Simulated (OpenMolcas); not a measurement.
# NO2 (SMILES [O]N=O): a chain of runs, part 2 of 2

OpenMolcas 26.06. Earlier steps stand in the parts before.

## 4. A single-point energy at CASPT2(5,5)/STO-3G (run 3)

File step3.inp:

```
>>> EXPORT MOLCAS_PRINT=2

&GATEWAY
  BasLib=$CurrDir
  Coord
  3
  bohr
  O      0.10328487    -3.11238649    -0.27118137
  N     -0.74627930    -1.06390447    -0.51939689
  O      0.08726755     2.08019162     0.26658366
  Basis=STO-3G
  Group=NoSym

&SEWARD

&RASSCF
  FileOrb=$CurrDir/step2.RasOrb
  Spin=2
  Nactel=5 0 0
  Inactive=9
  Ras2=5
  OrbListing=Nothing

&CASPT2
  Imaginary=0.1
  Frozen=3
```

The basis set STO-3G is read from a file made from the Basis Set Exchange's data (not shown).

On the command line:

```console
$ export MOLCAS_MEM=1860
$ pymolcas step3.inp > step3.log
```

What it wrote:

```text
--- Start Module: gateway ---

                                              &GATEWAY

                       available to each process: 1.9 GB of memory, 1 thread

 Basis Set     1 Label: O.STO-3G
 Basis set is read from library:.
 basistype.tbl is not found

 Basis Set     2 Label: N.STO-3G
 Basis set is read from library:.
 basistype.tbl is not found

 Basis Set     3 Label: O.STO-3G
 Basis set is read from library:.
 basistype.tbl is not found

++    Symmetry information:
      ---------------------

                    Character Table for C1

                             E
                    a        1  x, y, xy, Rz, z, xz, Ry, yz, Rx, I
--

++    Basis set information:
      ----------------------

      Basis set label: O.STO-3G.........

      Electronic valence basis set:
      ------------------
      Associated Effective Charge   8.000000 au
      Associated Actual Charge      8.000000 au
      Nuclear Model: Point charge

      Shell  nPrim  nBasis  Cartesian Spherical Contaminant
         s       6       2        X
         p       3       1        X

      Basis set label: N.STO-3G.........

      Electronic valence basis set:
      ------------------
      Associated Effective Charge   7.000000 au
      Associated Actual Charge      7.000000 au
      Nuclear Model: Point charge

      Shell  nPrim  nBasis  Cartesian Spherical Contaminant
         s       6       2        X
         p       3       1        X

      Basis set label: O.STO-3G.........

      Electronic valence basis set:
      ------------------
      Associated Effective Charge   8.000000 au
      Associated Actual Charge      8.000000 au
      Nuclear Model: Point charge

      Shell  nPrim  nBasis  Cartesian Spherical Contaminant
         s       6       2        X
         p       3       1        X
--

++    Molecular structure info:
      -------------------------

                    ************************************************
                    **** Cartesian Coordinates / bohr, angstrom ****
                    ************************************************

     Center  Label                x              y              z                     x              y              z
        1      O1               0.103285      -3.112386      -0.271181              0.054656      -1.647004      -0.143503
        2      N2              -0.746279      -1.063904      -0.519397             -0.394914      -0.562994      -0.274853
        3      O3               0.087268       2.080192       0.266584              0.046180       1.100790       0.141070

                    ***************************************
                    *    InterNuclear Distances / bohr    *
                    ***************************************

               1 O1            2 N2            3 O3
    1 O1       0.000000
    2 N2       2.231513        0.000000
    3 O3       5.220375        3.346327        0.000000

                    *******************************************
                    *    InterNuclear Distances / angstrom    *
                    *******************************************

               1 O1            2 N2            3 O3
    1 O1       0.000000
    2 N2       1.180866        0.000000
    3 O3       2.762503        1.770800        0.000000
--

            Nuclear Potential Energy             54.08950557 au

--- Stop Module: gateway /rc=_RC_ALL_IS_WELL_ ---

--- Start Module: seward ---

                                              &SEWARD

                       available to each process: 1.9 GB of memory, 1 thread

               SEWARD will generate:
                  Multipole Moment integrals up to order  2
                  Kinetic Energy integrals
                  Nuclear Attraction integrals (point charge)
                  One-Electron Hamiltonian integrals
                  Velocity integrals
                  Orbital angular momentum around ( -0.1609  -0.6829  -0.1597 )
                  Velocity quadrupole around ( -0.1609  -0.6829  -0.1597 )
                  Two-Electron Repulsion integrals

                   Integrals are discarded if absolute value <: 1.00E-14
                   Integral cutoff threshold is set to       <: 1.00E-16

            Nuclear Potential Energy             54.08950557 au

      Basis set specifications :
      Symmetry species         a
      Basis functions           15

--- Stop Module: seward /rc=_RC_ALL_IS_WELL_ ---

--- Start Module: rasscf ---

                                              &RASSCF

                       available to each process: 1.9 GB of memory, 1 thread

      Header of the ONEINT file:
      --------------------------

      OrdInt status: non-squared

      Cartesian coordinates in angstrom:
      -----------------------------------------------------
      No.  Label        X            Y            Z
      -----------------------------------------------------
       1   O1         0.05465600  -1.64700400  -0.14350300
       2   N2        -0.39491400  -0.56299400  -0.27485300
       3   O3         0.04618000   1.10079000   0.14107000
      -----------------------------------------------------
      Nuclear repulsion energy =   54.08950557

++    Wave function specifications:
      -----------------------------

      Number of closed shell electrons          18
      Number of electrons in active shells       5
      Max number of holes in RAS1 space          0
      Max nr of electrons in RAS3 space          0
      Number of inactive orbitals                9
      Number of active orbitals                  5
      Number of secondary orbitals               1
      Spin quantum number                      0.5
      State symmetry                             1
--

++    Orbital specifications:
      -----------------------

      Symmetry species                           1
                                                 a
      Frozen orbitals                            0
      Inactive orbitals                          9
      Active orbitals                            5
      RAS1 orbitals                              0
      RAS2 orbitals                              5
      RAS3 orbitals                              0
      Secondary orbitals                         1
      Deleted orbitals                           0
      Number of basis functions                 15
--

++    CI expansion specifications:
      ----------------------------

      Number of CSFs                            75
      Number of determinants                   100
      Number of root(s) required                 1
      Root chosen for geometry opt.              1
      CI root used                               1

      highest root included in the CI            1
      max. size of the explicit Hamiltonian     75
--

++    Optimization specifications:
      ----------------------------

      RASSCF algorithm: Conventional
      Maximum number of macro iterations       200
      Maximum number of SX iterations          100
      Threshold for RASSCF energy            1.000E-08
      Threshold for max MO rotation          1.000E-01
      Threshold for max BLB element          1.000E-04
      Level shift parameter                  5.000E-01
      Make Quasi-Newton update
--

      The MO-coefficients are taken from the file:
      step2.RasOrb
      Title: RASSCF average (pseudo-natural) orbitals

      Total molecular charge    0.00

      ************************************************************************************************************************
      *                                            Wave function control section                                             *
      ************************************************************************************************************************

                                         RASSCF iterations: Energy and convergence statistics
                                         ----------------------------------------------------

          iter iter root      energy       change     param      element    value   shift minimum  type update hh:mm:ss
 Nr of preliminary CI iterations:   1
        1   1    3    1  -201.37573870    0.00E+00  -5.75E-06    4  15 1 -4.92E-06   0.17   0.00    SX    NO    0:00:00
        2   1    3    1  -201.37573870   -8.11E-11  -5.29E-06    7  14 1  2.60E-06   0.17   0.00    SX    NO    0:00:00
        3   1    3    1  -201.37573870   -4.55E-11  -4.87E-06    7  14 1  2.39E-06   0.17   0.00    SX    NO    0:00:00
        4   1    3    1  -201.37573870   -3.63E-11  -4.48E-06    7  14 1  2.19E-06   0.17   0.00    SX    NO    0:00:00
      Convergence after  4 iterations
        5   1    3    1  -201.37573870   -2.96E-11  -4.48E-06    7  14 1  2.01E-06   0.17   0.00    SX    NO    0:00:00

      ************************************************************************************************************************
                                                      Wave function printout:
                       occupation of active orbitals, and spin coupling of open shells (u,d: Spin up or down)
      ************************************************************************************************************************

      Note: transformation to natural orbitals
      has been made, which may change the order of the CSFs.

      printout of CI-coefficients larger than  0.05 for root  1
      energy=    -201.375739
      conf/sym  11111     Coeff  Weight
             1  22u00  -0.86675 0.75125
             6  2udu0  -0.19279 0.03717
            16  2uud0  -0.11124 0.01237
            30  20u20  -0.35932 0.12911
            41  02u02  -0.23105 0.05338
            63  0udu2  -0.05161 0.00266
            75  00u22  -0.09558 0.00914

      Natural orbitals and occupation numbers for root  1
      sym 1:   1.865622   1.664964   1.001041   0.333956   0.134417

      ************************************************************************************************************************
      *                                                    Final results                                                     *
      ************************************************************************************************************************

++    Final optimization conditions:
      ------------------------------

      Average CI energy                            -201.37573870
      RASSCF energy for state  1                   -201.37573870
      Super-CI energy                                -0.00000000
      RASSCF energy change                           -0.00000000
      Max change in MO coefficients               3.650E-06
      Max non-diagonal density matrix element    -4.484E-06
      Maximum BLB matrix element                  2.006E-06
      (orbital pair   7,  14 in symmetry   1)
      Norm of electronic gradient            3.015E-06
--

      Final state energy(ies):
      ------------------------

::    RASSCF root number  1 Total energy:   -201.37573870
      Von Neumann Entropy (Root   1) =  1.50654

      Mulliken population analysis for root number:  1
      -----------------------------------------------

++    Molecular charges:
      ------------------

      Mulliken charges per centre
      ---------------------------

                O1      N2      O3
      Total    8.0376  6.9496  8.0128

      N-E     -0.0376  0.0504 -0.0128

      Total electronic charge=   23.000000

      Total            charge=   -0.000000
--

      Expectation values of various properties for root number:  1
      -----------------------------------------------------------

++    Molecular properties:
      ---------------------

      Charge (e):
                      =   -0.0000
      Dipole Moment (debye):
      Origin of the operator (angstrom)=   -0.0852   -0.3614   -0.0845
                   X=  4.1779E-01               Y= -3.1939E-01               Z=  1.9447E-01           Total=  5.6069E-01
      Quadrupole Moment (debye*angstrom):
      Origin of the operator (angstrom)=   -0.0852   -0.3614   -0.0845
                  XX= -1.3681E+01              XY=  2.9938E-01              XZ= -3.2027E-01              YY= -1.4766E+01
                  YZ= -1.8444E-02              ZZ= -1.3214E+01
      In traceless form (debye*angstrom)
                  XX=  3.0887E-01              XY=  4.4907E-01              XZ= -4.8041E-01              YY= -1.3183E+00
                  YZ= -2.7665E-02              ZZ=  1.0094E+00
--

      Mulliken spin population analysis for root number:  1
      ---------------------------------------------------

++    Molecular charges:
      ------------------

      Mulliken spin population per centre
      ---------------------------

                O1      N2      O3
      Total   -0.0256 -0.1684  1.1940

      Total electronic spin=    1.000000
--

      Average orbitals are written to the RASORB file
      Natural orbitals for root   1 are written to the RASORB.1 file
      Spin density orbitals for root   1 are written to the SPDORB.1 file

--- Stop Module: rasscf /rc=_RC_ALL_IS_WELL_ ---

--- Start Module: caspt2 ---

                                              &CASPT2

                       available to each process: 1.9 GB of memory, 1 thread

 ###############################################################################
 ###    WARNING: User changed nr of frozen orbitals.                         ###
 ###############################################################################

++    Wave function specifications:
      -----------------------------

      Number of closed shell electrons          12
      Number of electrons in active shells       5
      Max number of holes in RAS1 space          0
      Max number of electrons in RAS3 space      0
      Number of inactive orbitals                6
      Number of active orbitals                  5
      Number of secondary orbitals               1
      Spin quantum number                      0.5
      State symmetry                             1
      Number of CSFs                            75
      Number of CASSCF root(s) available         1
      CASPT2 state passed to geometry opt.       1
      A file JOBMIX will be created
      This is a CASSCF or RASSCF reference function
--

++    Orbital specifications:
      -----------------------

      Symmetry species                           1
                                                 a
      Frozen orbitals                            3
      Inactive orbitals                          6
      Active orbitals                            5
      Secondary orbitals                         1
      Deleted orbitals                           0
      Number of basis functions                 15
--

++    CASPT2 specifications:
      ----------------------

      Type of calculation                        SS-CASPT2
      Fock operator                              state-specific
      IPEA shift                                 0.25
      Real shift                                 0.00
      Imaginary shift                            0.10
      The input orbitals will be transformed to quasi-canonical
--

--------------------------------------------------------------------------------
 Estimated memory requirements:
  POLY3 :                   254030
  RHS:                      259663
  SIGMA :                   253000
  PRPCTL:                        0
 Available workspace:    232488652

++ CASPT2 computation for group   1

********************************************************************************
 Multi-State initialization phase begins for group   1
--------------------------------------------------------------------------------
********************************************************************************
 Compute H0 matrices for state    1
--------------------------------------------------------------------------------
--------------------------------------------------------------------------------
 H0 matrices have been computed.

********************************************************************************
  CASPT2 EQUATION SOLUTION
--------------------------------------------------------------------------------
 Invalid disk address                    -8
 I/O error in DaFile_checkarg
 Unit =                    45

--- Stop Module: caspt2 /rc=-6 ---

.########################.
.# Non-zero return code #.
.########################.

    Timing: Wall=1.51 User=1.15 System=0.35
```

Run time: 1.8 s. Hardware: 1 thread of Arm Neoverse V1, shared host; peak memory 0.37 GiB.

The job broke off with an error.

## 5. The energy at SC-NEVPT2(5,5)/STO-3G (run 4)

File step4.input:

```
* NO2 NEVPT2
>>> EXPORT MOLCAS_PRINT=2

&GATEWAY
  BasLib
  $CurrDir
  Coord
  3
  bohr
  O      0.10328487    -3.11238649    -0.27118137
  N     -0.74627930    -1.06390447    -0.51939689
  O      0.08726755     2.08019162     0.26658366
  Basis
  STO-3G
  Group
  NoSym

&SEWARD

&RASSCF
  FileOrb
  $CurrDir/step2.RasOrb
  Spin
  2
  Nactel
  5 0 0
  Inactive
  9
  Ras2
  5
  OrbListing
  Nothing

&CASPT2
  SC-NEVPT2
  Frozen
  3
```

The basis set STO-3G is read from a file made from the Basis Set Exchange's data (not shown).

On the command line:

```console
$ export MOLCAS_MEM=1860
$ pymolcas step4.input > step4.log
```

What it wrote, cut to the lines that bear on the results:

```text
--- Start Module: gateway ---
[...]
--- Stop Module: gateway /rc=_RC_ALL_IS_WELL_ ---
[...]
      Basis functions           15
[...]
--- Start Module: rasscf ---
[...]
      Number of active orbitals                  5
[...]
      Spin quantum number                      0.5
[...]
      Active orbitals                            5
[...]
      Number of CSFs                            75
[...]
      Number of root(s) required                 1
[...]
      Convergence after  4 iterations
[...]
      printout of CI-coefficients larger than  0.05 for root  1
      energy=    -201.375739
      conf/sym  11111     Coeff  Weight
             1  22u00  -0.86675 0.75125
             6  2udu0  -0.19279 0.03717
            16  2uud0  -0.11124 0.01237
            30  20u20  -0.35932 0.12911
            41  02u02  -0.23105 0.05338
            63  0udu2  -0.05161 0.00266
[...]
      Natural orbitals and occupation numbers for root  1
      sym 1:   1.865622   1.664964   1.001041   0.333956   0.134417
      ************************************************************************************************************************
      *                                                    Final results                                                     *
[...]
::    RASSCF root number  1 Total energy:   -201.37573870
[...]
      Total electronic charge=   23.000000
      Total            charge=   -0.000000
[...]
      Dipole Moment (debye):
      Origin of the operator (angstrom)=   -0.0852   -0.3614   -0.0845
                   X=  4.1779E-01               Y= -3.1939E-01               Z=  1.9447E-01           Total=  5.6069E-01
      Quadrupole Moment (debye*angstrom):
[...]
--- Stop Module: rasscf /rc=_RC_ALL_IS_WELL_ ---
--- Start Module: caspt2 ---
[...]
 ###    WARNING: User changed nr of frozen orbitals.                         ###
 ###############################################################################
[...]
      E2 (Variational):          -0.0656889073
[...]
      E2 (Variational):          -0.0651704001
      Total energy:            -201.4409091044
[...]
      Reference weight:           0.97174
[...]
::    SC-NEVPT2 Root  1     Total energy:   -201.44090910
[...]
--- Stop Module: caspt2 /rc=_RC_ALL_IS_WELL_ ---
[...]
```

It took 1.8 s on 1 thread of Arm Neoverse V1, shared host; peak memory 0.37 GiB.

## 6. Outcome

The summary covers parts 1 to 2.

| quantity | value |
| --- | --- |
| run 1, UHF/STO-3G: total energy | -201.27086 Eh |
| run 1, UHF/STO-3G: dipole moment | 0.52 D |
| run 1, UHF/STO-3G: HOMO energy (highest over α and β) | -9.21 eV |
| run 1, UHF/STO-3G: LUMO energy (lowest over α and β) | 6.64 eV |
| run 1, UHF/STO-3G: ⟨S²⟩ | 1.820 |
| run 2, CASSCF(5,5)/STO-3G: total energy | -201.37574 Eh |
| run 2, CASSCF(5,5)/STO-3G: dipole moment (CASSCF density) | 0.56 D |
| run 4, SC-NEVPT2(5,5)/STO-3G: total energy | -201.44091 Eh |
| run 4, SC-NEVPT2(5,5)/STO-3G: dipole moment (CASSCF density) | 0.56 D |
| run 3, CASPT2(5,5)/STO-3G | no result (crashed) |

In words: ⟨S²⟩ (run 1, UHF/STO-3G) is 1.82 where a pure doublet has 0.75: the reference is spin-contaminated. The run (run 1, UHF/STO-3G) may have ended on a state above the lowest. 1 of the 4 runs did not end normally.
